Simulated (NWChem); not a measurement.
**C2H6S (dimethyl sulfide) at 6 levels**

We compute a comparison of 6 runs (HF/STO-3G, HF/3-21G, HF/6-31G, HF/6-31G*, HF/6-31G**, HF/6-311G**) of C2H6S (dimethyl sulfide). 

Program for the calculation: NWChem 7.3.0.

**Experimental background.**

Ionisation of the gas-phase molecule gives a first ionisation potential of 8.685 ± 0.005 eV in one reference work [1] and 8.70 eV in another [2]. For electron attachment, a compiled electron affinity of −3.30 eV [2] places the anion above the neutral molecule.

Dipole measurements are represented by two compiled moments, 1.554 D [3] and 1.50 D [4]. The lower one is an older value, and later measurements support the higher.

Structural work gives a C–S–C angle of 99.0° [6], as quoted in a reference work on molecular geometry.

Proton NMR places the methyl resonance at 2.1 ppm [7], also a compiled value. Tabled shifts of this kind are normally measured in solution, so it should be compared with a calculation for the isolated molecule only with care.

Thermochemistry gives a standard enthalpy of formation of −37.24 kJ/mol for the gas [5]. To compare it with a static calculation by way of the atomisation energy, the molecule's zero-point energy has to be included; this lowers the atomisation energy by roughly 2 eV.

Gas-phase protonation at sulfur gives a proton affinity of 839.7 kJ/mol, compiled from work of 1980 [8]. This rests on an old scale, and the modern evaluated value is about 9 kJ/mol lower. Zero-point motion of the added proton also puts the proton affinity below the static protonation energy, by roughly 25 kJ/mol.

All these values are taken from reference works.

Sources

[1] a printed reference work, on ionization potentials of molecular species
[2] a printed reference work, on absolute electronegativity and hardness of atoms and ligands
[3] a printed reference work, on physical properties of adsorbate gases and vapors
[4] a printed reference work, on electric dipole moments of carbon-containing molecules
[5] a printed reference work, on thermodynamic data of sulfur compounds
[6] a printed reference work, on molecular geometry and bond angles from electron pair domains
[7] a printed reference work, on proton NMR shifts, units and azeotrope tables
[8] a printed reference work, on basicity and complexation of saturated heterocycles

The runs below aren't set against these values.

## (1) The molecule

C2H6S has 9 atoms, charge 0, and is taken as a singlet. As SMILES, `CSC`. Geometry: relaxed at PBE0-D4/def2-TZVP.

Bond lengths: C1–S2 1.795 Å, S2–C3 1.795 Å, C1–H4 1.092 Å, C1–H5 1.090 Å, C1–H6 1.092 Å, C3–H7 1.092 Å, C3–H8 1.090 Å, C3–H9 1.092 Å. Some angles: C1–S2–C3 99.4°, S2–C1–H4 111.2°, S2–C1–H5 107.2°, S2–C1–H6 111.2°, S2–C3–H7 111.2°, S2–C3–H8 107.2°, S2–C3–H9 111.2°, H4–C1–H5 108.7°, H4–C1–H6 109.7°, H5–C1–H6 108.7°.

## (2) NMR shieldings at HF/STO-3G (run 1)

Contents of work.nw:

```
start work
memory 2200 mb
charge 0
geometry units angstroms noautosym nocenter noautoz
C    -0.474900    1.046900   -0.732500
S     0.826500   -0.185400   -0.836000
C     0.522600   -1.063400    0.700100
H    -1.461300    0.579200   -0.706700
H    -0.404700    1.666000   -1.627400
H    -0.347400    1.684100    0.145100
H    -0.474300   -1.508800    0.710500
H     1.262800   -1.861300    0.767400
H     0.639300   -0.403800    1.562500
end
basis "ao basis" spherical bse
* library STO-3G
end
scf
singlet
rhf
thresh 1e-08
maxiter 80
noprint "final vectors analysis"
end
property
shielding
end
task scf property
```

Launch:

```sh
$ nwchem work.nw > work.out
```

The program printed:

```text
[...]
  functions       =    25
[...]
  wavefunction    = RHF
[...]
         Total SCF energy =   -471.482162226459
      One-electron energy =   -873.552026725687
      Two-electron energy =    290.672790532874
 Nuclear repulsion energy =    111.397073966355
        Time for solution =      1.3s
[...]
           isotropic =     224.2077
[...]
           isotropic =     819.3843
[...]
           isotropic =      32.7914
[...]
           isotropic =      32.7930
[...]
           isotropic =      32.6359
[...]
           isotropic =      32.7920
[...]
```

Run time: 3.9 s. Hardware: 1 thread of Intel Xeon Platinum 8259CL at 2.50GHz (Skylake/Cascade Lake), shared host; peak memory 0.1 GiB.

## (3) Magnetic shielding at HF/3-21G (run 2)

Contents of calc.xyz:

```xyz
9

C     -0.474900     1.046900    -0.732500
S      0.826500    -0.185400    -0.836000
C      0.522600    -1.063400     0.700100
H     -1.461300     0.579200    -0.706700
H     -0.404700     1.666000    -1.627400
H     -0.347400     1.684100     0.145100
H     -0.474300    -1.508800     0.710500
H      1.262800    -1.861300     0.767400
H      0.639300    -0.403800     1.562500
```

Contents of calc.nw:

```
start calc
memory total 2200 mb
charge 0
geometry noautosym nocenter noautoz
load format xyz calc.xyz
end
basis spherical bse
* library 3-21G
end
scf
thresh 1e-08
maxiter 80
noprint "final vectors analysis"
end
property
shielding
end
task scf property
```

Launch:

```sh
$ nwchem calc.nw > calc.out
```

The program printed:

```text
[...]
  functions       =    43
[...]
  wavefunction    = RHF
[...]
         Total SCF energy =   -474.342499347402
      One-electron energy =   -873.922397953235
      Two-electron energy =    288.182824639478
 Nuclear repulsion energy =    111.397073966355
        Time for solution =      1.6s
[...]
           isotropic =     198.8117
[...]
           isotropic =     764.6028
[...]
           isotropic =      32.0710
[...]
           isotropic =      32.0727
[...]
           isotropic =      32.0510
[...]
           isotropic =      32.0718
[...]
```

Wall time 7.2 s (1 thread of Intel Xeon Platinum 8259CL at 2.50GHz (Skylake/Cascade Lake), shared host); peak memory 0.1 GiB.

Runs 3 to 4 aren't shown in full; the table further down has their settings and results.

## (4) NMR shieldings at HF/6-31G(d,p) (spherical functions) (run 5)

Contents of c2h6s.nw:

```
start c2h6s
title "C2H6S"
memory 2200 mb
charge 0

geometry units angstroms noautosym nocenter noautoz
   C       -0.474900       1.046900      -0.732500
   S        0.826500      -0.185400      -0.836000
   C        0.522600      -1.063400       0.700100
   H       -1.461300       0.579200      -0.706700
   H       -0.404700       1.666000      -1.627400
   H       -0.347400       1.684100       0.145100
   H       -0.474300      -1.508800       0.710500
   H        1.262800      -1.861300       0.767400
   H        0.639300      -0.403800       1.562500
end

basis "ao basis" spherical bse
   * library 6-31G**
end

scf
   thresh 1e-08
   maxiter 80
   noprint "final vectors analysis"
end

property
   shielding
end

task scf property
```

Launch:

```sh
$ nwchem c2h6s.nw > c2h6s.out
```

The program printed:

```text
[...]
  functions       =    76
[...]
  wavefunction    = RHF
[...]
         Total SCF energy =   -476.742968625638
      One-electron energy =   -876.961532524586
      Two-electron energy =    288.821489932594
 Nuclear repulsion energy =    111.397073966355
        Time for solution =     12.9s
[...]
           isotropic =     185.0121
[...]
           isotropic =     688.9259
[...]
           isotropic =      30.3823
[...]
           isotropic =      30.3839
[...]
           isotropic =      30.4818
[...]
           isotropic =      30.3831
[...]
```

Run time: 37 s. Hardware: 1 thread of Intel Xeon Platinum 8259CL at 2.50GHz (Skylake/Cascade Lake), shared host; peak memory 0.1 GiB.

## (5) Magnetic shielding at HF/6-311G(d,p) (run 6)

Contents of calc.nw:

```
start calc
title "C2H6S"
memory 2200 mb

geometry units atomic noautosym nocenter noautoz
 C     -0.89743094     1.97835428    -1.38422439
 S      1.56185864    -0.35035522    -1.57981104
 C      0.98757087    -2.00953476     1.32299726
 H     -2.76145679     1.09452937    -1.33546945
 H     -0.76477216     3.14828372    -3.07534030
 H     -0.65649086     3.18248777     0.27419926
 H     -0.89629710    -2.85121878     1.34265041
 H      2.38634615    -3.51734724     1.45017583
 H      1.20810191    -0.76307141     2.95269707
end

basis "ao basis" spherical bse
 * library 6-311G**
end

scf
 singlet
 rhf
 thresh 1e-08
 maxiter 80
 print low
end

property
 shielding
end

task scf property
```

Launch:

```sh
$ nwchem calc.nw > calc.out
```

The program printed:

```text
[...]
  functions       =    98
[...]
  wavefunction    = RHF
[...]
         Total SCF energy =   -476.780776640082
      One-electron energy =   -876.901727865834
      Two-electron energy =    288.723885298439
 Nuclear repulsion energy =    111.397065927313
        Time for solution =     18.7s
[...]
           isotropic =     175.8949
[...]
           isotropic =     647.5033
[...]
           isotropic =      30.4904
[...]
           isotropic =      30.4920
[...]
           isotropic =      30.4470
[...]
           isotropic =      30.4911
[...]
```

Run time: 71 s. Hardware: 1 thread of Intel Xeon Platinum 8259CL at 2.50GHz (Skylake/Cascade Lake), shared host; peak memory 0.11 GiB.

## (6) All runs side by side

```
run                             level  energy (Eh)  isotropic shielding of C1 (ppm)  isotropic shielding of S2 (ppm)  isotropic shielding of H4 (ppm)  wall time
  1                         HF/STO-3G  -471.482162                            224.2                            819.4                             32.8      3.9 s
  2                          HF/3-21G  -474.342499                            198.8                            764.6                             32.1      7.2 s
  3                          HF/6-31G  -476.663883                            190.8                            748.4                             31.8       15 s
  4   HF/6-31G* (spherical functions)  -476.732757                            184.1                            689.7                             31.0       27 s
  5  HF/6-31G** (spherical functions)  -476.742969                            185.0                            688.9                             30.4       37 s
  6                       HF/6-311G**  -476.780777                            175.9                            647.5                             30.5       71 s
```

## (7) Summary of results

| quantity | value |
| --- | --- |
| run 6: total energy | -476.78078 Eh |
| run 6: isotropic shielding of C1 | 175.9 ppm |
| run 6: isotropic shielding of S2 | 647.5 ppm |
| run 6: isotropic shielding of H4 | 30.5 ppm |

Over runs 1, 2, 5 the dipole moment (its size) runs from 0.88 D (HF/STO-3G) to 1.91 D (HF/3-21G). In run 1 the basis is minimal, so the values are rough. All runs together took 2.7 min, the longest 71 s.
